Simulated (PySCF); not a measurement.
# SCS-MP2/def2-TZVPP run of KBr (SMILES [K][Br])

Aim: the energy change on altering one bond length of KBr at SCS-MP2/def2-TZVPP, from 2 runs. Input form: a Python script.

The results are computed with PySCF 2.14.0.

4 further runs of the same task are left out: 4 set aside as unsound or not needed. Runs told in other sessions of the task aren't counted.

**Experimental background.**

Q: How long is the bond?
A: The equilibrium K–Br separation is given as 0.282 nm in a reference work [3]. This applies to the isolated molecule, not to the crystal.

Q: How much energy is needed to break it?
A: Reference works give 3.97 eV [3], 91.5 kcal/mol [4] and 378.7 kJ/mol [2]. The first two agree within rounding, and the third is lower by about 4 kJ/mol, or 0.04 eV. Spin–orbit coupling matters more than this spread: it lowers the ground level of the free bromine atom by about 0.15 eV, so a calculation that omits it gives a dissociation energy too high by about that amount.

Q: How large is the dipole moment?
A: Two compiled magnitudes are 10.63 D [5] and 10.41 D [6]. The second is an older value, and later measurements support the first.

Q: Does the molecule bind an extra electron?
A: Yes. The compiled electron affinity of the neutral molecule is 0.642 ± 0.01 eV [1], so the anion is stable against loss of the electron.

Q: What is known of the field gradient at the bromine nucleus?
A: The quadrupole coupling constant of ⁷⁹Br has a magnitude of 10.244 MHz in a 1955 compilation [7]. Comparing it with a computed field gradient also requires the nuclear quadrupole moment of ⁷⁹Br.

Sources

[1] a printed reference work, on electron affinities of molecules and radicals
[2] a printed reference work, on melting points, boiling points and bond dissociation energies
[3] a printed reference work, on ionic bonding in diatomic molecules
[4] a printed reference work, on polar covalence and bond energies of gaseous halides
[5] a printed reference work, on molecular shape, bond polarity and dipole moments
[6] a printed reference work, on bond lengths and dipole moments of small molecules
[7] a printed reference work, on nuclear quadrupole coupling in diatomic halides

The runs below aren't set against these values.

### Step 1. The structure to begin with

KBr: 2 atoms, total charge 0, spin state singlet. SMILES: `[K][Br]`. Geometry: relaxed at PBE0-D4/def2-TZVP.

Bond lengths: K1–Br2 2.848 Å.

### Step 2. A single-point energy at SCS-MP2/def2-TZVPP

File calc.py:

```python
from pyscf import gto, mp

mol = gto.Mole()
mol.atom = '''
K      1.227000    -0.459700     0.613400
Br    -1.197500     0.399500    -0.609300
'''
mol.max_memory = 1860
mol.charge = 0
mol.verbose = 3
mol.basis = 'def2-tzvpp'
mol.build()

hf = mol.RHF()
hf.conv_tol = 1e-10
hf.kernel()
if not hf.converged:
    hf = hf.newton().run(hf.mo_coeff, hf.mo_occ)

pt = mp.MP2(hf, frozen=14).run()
e_tot = hf.e_tot + 1.2 * pt.e_corr_os + pt.e_corr_ss / 3
print('Final energy', e_tot)
```

The run is started by

```console
OMP_NUM_THREADS=1 python calc.py
```

Output:

```text
converged SCF energy = -3171.66137426812
E(RMP2) = -3172.1004670469  E_corr = -0.439092778776022
E(SCS-RMP2) = -3172.07473097122  E_corr = -0.413356703101805
Final energy -3172.074730971221
```

Wall time 1.8 s (1 thread of Arm Neoverse V1, shared host); peak memory 0.18 GiB.

### Step 3. The distorted shape at the same level

File calc.py:

```python
from pyscf import gto, mp

mol = gto.M(
    atom=[
    ('K', (1.590706, -0.588591, 0.796821)),
    ('Br', (-1.197500, 0.399500, -0.609300)),
],
    basis='def2-tzvpp',
    max_memory=1860,
    spin=0,
    verbose=3,
)

mf = mol.RHF()
mf.conv_tol = 1e-10
mf.kernel()
if not mf.converged:
    mf = mf.newton().run(mf.mo_coeff, mf.mo_occ)

pt = mp.MP2(mf, frozen=14).run()
e_tot = mf.e_tot + 1.2 * pt.e_corr_os + pt.e_corr_ss / 3
print(f'total energy: {e_tot:.8f} hartree')
```

The run is started by

```console
OMP_NUM_THREADS=1 python calc.py
```

Output:

```text
converged SCF energy = -3171.65518139177
E(RMP2) = -3172.09155781424  E_corr = -0.43637642247191
E(SCS-RMP2) = -3172.06642937106  E_corr = -0.41124797928789
total energy: -3172.06642937 hartree
```

Wall time 1.9 s (1 thread of Arm Neoverse V1, shared host); peak memory 0.18 GiB.

### Step 4. Outcome

Level: SCS-MP2/def2-TZVPP, 14 core orbitals frozen.

```
                                                          quantity           value
                                         first shape: total energy  -3172.07473 Eh
                 first shape: dipole moment (Hartree–Fock density)         11.13 D
                  first shape: HOMO energy (Hartree–Fock orbitals)        -8.49 eV
                  first shape: LUMO energy (Hartree–Fock orbitals)        -0.25 eV
                first shape: HOMO–LUMO gap (Hartree–Fock orbitals)         8.24 eV
         first shape: correlation energy (14 core orbitals frozen)      -413.4 mEh
                                     distorted shape: total energy  -3172.06643 Eh
             distorted shape: dipole moment (Hartree–Fock density)         13.23 D
              distorted shape: HOMO energy (Hartree–Fock orbitals)        -8.03 eV
              distorted shape: LUMO energy (Hartree–Fock orbitals)        -0.48 eV
            distorted shape: HOMO–LUMO gap (Hartree–Fock orbitals)         7.55 eV
     distorted shape: correlation energy (14 core orbitals frozen)      -411.2 mEh
energy change with the K1–Br2 bond stretched from 2.848 to 3.275 Å        0.226 eV
```

**Reading.** With the K1–Br2 bond stretched from 2.848 to 3.275 Å the energy rises by 0.23 eV (21.8 kJ/mol). The first shape isn't relaxed at this level, so the change isn't measured from a minimum.
